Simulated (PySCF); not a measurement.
# tetrafluoroethene (C2F4): core binding energies at several levels of theory, part 2 of 2

PySCF 2.14.0. Atoms count from 0. The steps go on from the part before.

**9. X-ray photoelectron lines: SCAN, X2C**

Job settings and geometry (Å):

```
{"job": {"kind": "xps", "basis": "def2-TZVP"}, "charge": 0, "multiplicity": 1}
F     -1.719087    -0.363644    -0.096705
C     -0.525173     0.076749    -0.401462
F     -0.469971     0.695095    -1.554028
C      0.533041    -0.087402     0.386524
F      0.478591    -0.705196     1.539207
F      1.726841     0.354027     0.081822
```

Method: delta-SCF UKS SCAN, def2-TZVP on the ionised atom, pcseg-1 elsewhere, spin-free X2C.

Log:

```text
ground state, core basis on atom 0 (F), 101 functions
  cycle   1  E = -475.63960481  |g| = 7.63e-01
  cycle   2  E = -475.42373300  |g| = 1.40e+00
  cycle   3  E = -475.72731606  |g| = 7.03e-02
  cycle   4  E = -475.72795283  |g| = 3.83e-02
  cycle   5  E = -475.72822756  |g| = 1.36e-02
  cycle   6  E = -475.72826863  |g| = 3.21e-03
  cycle   7  E = -475.72826939  |g| = 1.65e-03
  cycle   8  E = -475.72826969  |g| = 1.52e-04
  E(ground) = -475.71965450 Eh
hole in F 1s of atom 0
  cycle   1  E = -449.30558487  |g| = 2.46e+00
  cycle   2  E = -449.01816609  |g| = 2.01e+00
  cycle   3  E = -449.89820945  |g| = 7.86e-01
  cycle   4  E = -450.07281780  |g| = 4.60e-01
  cycle   5  E = -450.15546607  |g| = 8.73e-02
  cycle   6  E = -450.15711692  |g| = 5.87e-02
  cycle   7  E = -450.15828134  |g| = 9.95e-03
  cycle   8  E = -450.15831111  |g| = 5.01e-03
  cycle   9  E = -450.15832048  |g| = 2.16e-03
  cycle  10  E = -450.15832266  |g| = 3.21e-04
  E(ion) = -450.15736717 Eh   <S^2> = 0.7562   hole on atom = 1.000   binding energy = 695.585 eV
ground state, core basis on atom 1 (C), 101 functions
  cycle   1  E = -475.69985871  |g| = 9.91e-02
  cycle   2  E = -475.69646177  |g| = 1.73e-01
  cycle   3  E = -475.70132813  |g| = 1.09e-02
  cycle   4  E = -475.70135180  |g| = 5.40e-03
  cycle   5  E = -475.70135619  |g| = 1.11e-03
  cycle   6  E = -475.70135739  |g| = 5.16e-04
  cycle   7  E = -475.70135844  |g| = 8.61e-05
  E(ground) = -475.69113850 Eh
hole in C 1s of atom 1
  cycle   1  E = -464.26987491  |g| = 1.47e+00
  cycle   2  E = -463.14219913  |g| = 2.12e+00
  cycle   3  E = -464.67870628  |g| = 6.01e-01
  cycle   4  E = -464.76827033  |g| = 3.03e-01
  cycle   5  E = -464.79424081  |g| = 1.09e-01
  cycle   6  E = -464.79949212  |g| = 2.09e-02
  cycle   7  E = -464.79966255  |g| = 1.42e-02
  cycle   8  E = -464.79976398  |g| = 4.20e-03
  cycle   9  E = -464.79980603  |g| = 1.87e-03
  cycle  10  E = -464.79981555  |g| = 6.85e-04
  cycle  11  E = -464.79981582  |g| = 5.26e-04
  cycle  12  E = -464.79981612  |g| = 2.30e-04
  E(ion) = -464.79272017 Eh   <S^2> = 0.7903   hole on atom = 1.000   binding energy = 296.561 eV
```

Run time: 5.6 s. Hardware: 1 thread of Arm Neoverse V2, shared host; peak memory 0.42 GiB.

The holes in one table. −ε is the ground-state orbital energy:

```tsv
hole	stands for	environment	ΔSCF (eV)	−ε (eV)	⟨S²⟩
F1s on F0	F0, F2, F4, F5	vinylic fluorine	695.59	668.7	0.756
C1s on C1	C1, C3	fully substituted alkene carbon	296.56	278.7	0.790
```

Each hole run stands for the others of its class of like atoms.

**10. X-ray photoelectron lines: SCAN, non-relativistic**

Same as in step 9 but for these lines:

```diff
@@ -1,2 +1,2 @@
-{"job": {"kind": "xps", "basis": "def2-TZVP"}, "charge": 0, "multiplicity": 1}
+{"job": {"kind": "xps", "x2c": false}, "charge": 0, "multiplicity": 1}
 F     -1.719087    -0.363644    -0.096705
```

Level: delta-SCF UKS SCAN, pcX-2 on the ionised atom, pcseg-1 elsewhere, non-relativistic.

Log:

```text
ground state, core basis on atom 0 (F), 115 functions
  cycle   1  E = -475.28206184  |g| = 7.58e-01
  cycle   2  E = -475.07435319  |g| = 1.38e+00
  cycle   3  E = -475.36730828  |g| = 7.23e-02
  cycle   4  E = -475.36792801  |g| = 4.04e-02
  cycle   5  E = -475.36821664  |g| = 1.55e-02
  cycle   6  E = -475.36827023  |g| = 3.34e-03
  cycle   7  E = -475.36827162  |g| = 1.87e-03
  cycle   8  E = -475.36827142  |g| = 1.21e-04
  E(ground) = -475.35989565 Eh
hole in F 1s of atom 0
  cycle   1  E = -448.97089954  |g| = 2.57e+00
  cycle   2  E = -448.65303959  |g| = 2.27e+00
  cycle   3  E = -449.62766459  |g| = 7.33e-01
  cycle   4  E = -449.74080250  |g| = 5.16e-01
  cycle   5  E = -449.84579230  |g| = 8.12e-02
  cycle   6  E = -449.84701873  |g| = 5.92e-02
  cycle   7  E = -449.84815865  |g| = 1.01e-02
  cycle   8  E = -449.84818688  |g| = 4.94e-03
  cycle   9  E = -449.84819611  |g| = 2.27e-03
  cycle  10  E = -449.84819804  |g| = 3.43e-04
  E(ion) = -449.84728681 Eh   <S^2> = 0.7568   hole on atom = 1.000   binding energy = 694.233 eV
ground state, core basis on atom 1 (C), 115 functions
  cycle   1  E = -475.33830785  |g| = 1.02e-01
  cycle   2  E = -475.33524599  |g| = 1.66e-01
  cycle   3  E = -475.33964955  |g| = 1.36e-02
  cycle   4  E = -475.33964491  |g| = 1.39e-02
  cycle   5  E = -475.33969141  |g| = 1.44e-03
  cycle   6  E = -475.33969192  |g| = 6.15e-04
  cycle   7  E = -475.33969246  |g| = 7.84e-05
  E(ground) = -475.32908521 Eh
hole in C 1s of atom 1
  cycle   1  E = -463.90896031  |g| = 1.51e+00
  cycle   2  E = -462.70716810  |g| = 2.29e+00
  cycle   3  E = -464.35758710  |g| = 5.50e-01
  cycle   4  E = -464.41825242  |g| = 3.31e-01
  cycle   5  E = -464.44976398  |g| = 1.07e-01
  cycle   6  E = -464.45475575  |g| = 2.01e-02
  cycle   7  E = -464.45491805  |g| = 1.41e-02
  cycle   8  E = -464.45501356  |g| = 4.51e-03
  cycle   9  E = -464.45504713  |g| = 1.98e-03
  cycle  10  E = -464.45505914  |g| = 6.69e-04
  cycle  11  E = -464.45506048  |g| = 3.56e-04
  E(ion) = -464.44797512 Eh   <S^2> = 0.7925   hole on atom = 1.000   binding energy = 296.090 eV
```

Run time: 5.9 s. Hardware: 1 thread of Arm Neoverse V2, shared host; peak memory 0.42 GiB.

The holes in one table. −ε is the ground-state orbital energy:

```tsv
hole	stands for	environment	ΔSCF (eV)	−ε (eV)	⟨S²⟩
F1s on F0	F0, F2, F4, F5	vinylic fluorine	694.23	668.0	0.757
C1s on C1	C1, C3	fully substituted alkene carbon	296.09	278.7	0.793
```

Each hole run stands for the others of its class of like atoms.

**11. Results**

What follows sums up all 2 parts.

| quantity | value |
| --- | --- |
| point group | D2h |
| rotational constants (main isotopes) | 5.54, 3.25, 2.05 GHz |
| F1s binding energies, SCAN/pcX-2 | F0 694.87 eV |
| C1s binding energies, SCAN/pcX-2 | C1 296.18 eV |
| F1s binding energies, B3LYP/pcX-2 | F0 694.56 eV |
| C1s binding energies, B3LYP/pcX-2 | C1 296.31 eV |
| F1s binding energies, PBE0/pcX-2 | F0 694.01 eV |
| C1s binding energies, PBE0/pcX-2 | C1 295.74 eV |
| F1s binding energies, PBE/pcX-2 | F0 693.59 eV |
| C1s binding energies, PBE/pcX-2 | C1 294.99 eV |
| F1s binding energies, HF/pcX-2 | F0 694.32 eV |
| F1s binding energies, SCAN/pcX-1 | F0 695.04 eV |
| C1s binding energies, SCAN/pcX-1 | C1 296.28 eV |
| F1s binding energies, SCAN/def2-TZVP | F0 695.59 eV |
| C1s binding energies, SCAN/def2-TZVP | C1 296.56 eV |
| F1s binding energies, SCAN/pcX-2, non-relativistic | F0 694.23 eV |
| C1s binding energies, SCAN/pcX-2, non-relativistic | C1 296.09 eV |

**Reading.** Single values in the summary come from the first run of each kind that ended normally (SCAN/pcX-2), which need not be the best level. Over 6 steps the energy fell by 0.063 eV; of the close pairs, C1–C3 changed most, 1.366 to 1.330 Å.
